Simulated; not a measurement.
**PbSe at fixed geometry**

Aim: for PbSe, a database structure at a slightly changed volume, find its forces and stress, its levels, and how its atoms share the electrons. The atoms and the cell stay fixed.

All numbers below are computed with an electronic-structure code (DFT, PBE, no spin polarisation, plane waves, PAW).

### Step 1. The cell

It takes space group Fm-3m (No. 225, cubic). The conventional cell has a = 6.097 Å, b = 6.097 Å, c = 6.097 Å, α = 90.00°, β = 90.00°, γ = 90.00°. Pb (site symmetry m-3m) has 6 Se at 3.05 Å as nearest neighbours. Around Se (site symmetry m-3m) lie 6 Pb at 3.05 Å.

The coordinates stand in the input below.

The run starts from a saved solution of this cell (checkpoint.read), perhaps found on another mesh.

### Step 2. The run

The input, input.yaml:

```yaml
crystal:
  lattice:
    - [0.0, 3.04846, 3.04846]
    - [3.04846, 0.0, 3.04846]
    - [3.04846, 3.04846, 0.0]
  atoms:
    - { symbol: Pb, position: [0.0, 0.0, 0.0] }
    - { symbol: Se, position: [0.5, 0.5, 0.5] }
  symmetry: { tolerance: 0.0003 }
kpoints:
  mp_grid: { grid: [7, 7, 7], shift: [0, 0, 0] }
  band_path:
    path:
      - [0.0, 0.0, 0.0]
      - [0.5, 0.0, 0.5]
      - [0.625, 0.25, 0.625]
      - [0.375, 0.375, 0.75]
      - [0.0, 0.0, 0.0]
      - [0.5, 0.5, 0.5]
      - [0.5, 0.25, 0.75]
      - [0.5, 0.0, 0.5]
    npoints: 8
magnetization:
  spin_polarized: false
scf:
  occupations: { method: fermi_dirac }
  lower_state_search: "off"
  max_iter: 200
hamiltonian:
  pseudopotentials: { kind: paw }
  xc: pbe
basis:
  ecutwfc: 420
  fft_grid_basis: typed
output:
  forces: true
  stress: true
  eigenvalues: true
  bader: true
  populations: true
  elf: true
  write_potential: true
  volumetric_format: npy
  dos:
    e_range: [-12, 8]
    de: 0.05
    projected: { site_lists: { Pb: [Pb], Se: [Se] } }
checkpoint:
  read: saved_state
```

Before running it: what results should come out? Wanted: largest force; pressure; gap; Bader charges.

**Answer**, as computed:

| quantity | value |
| --- | --- |
| largest force | 0.000 eV/Å |
| pressure | 3.1 GPa |
| formation energy (elements from separate runs) | -0.55 eV/atom |
| gap (mesh and path) | 0.25 eV, direct |
| Bader charges | Pb +0.87, Se -0.87 e |

In words: The levels show a gap of 0.25 eV, direct at the points sampled; within 0.7 eV of the edges the states project mainly on Se p (64 %), Pb s (19 %) and Pb p (13 %) below and Pb p (66 %), Se p (15 %) and Se s (12 %) above. The run has no spin-orbit coupling, which matters for the gap with elements this heavy. Set against separate runs on the elements (Pb fcc, Se trigonal (grey) selenium), it forms at -0.55 eV per atom, which says nothing yet of rival compounds. By Bader's partition Pb gives up most (+0.87 e) and Se takes most (-0.87 e). At 3.1 GPa the cell is compressed and would expand.

Against the measured gap of PbSe, 0.28 eV (direct; 300 K; a printed reference work, monograph), the calculated 0.25 eV is off by -12.1 %. 2 values of this kind are on record (0.15 to 0.28 eV); this one was drawn at random. The calculation is for zero temperature, without spin-orbit coupling, at a pressure of 3.1 GPa, and reads a Kohn-Sham gap on the points sampled.

Keep in mind: the mesh misses a band edge that the path finds.

**Sources of the measured values.**

From a printed reference work, monograph, for a bulk crystal of PbSe at 300 K: band gap 0.28 eV (direct).

The run behind this (2 atoms in its input) took 13 s of wall time on one thread (processor not recorded). The program was a development build.
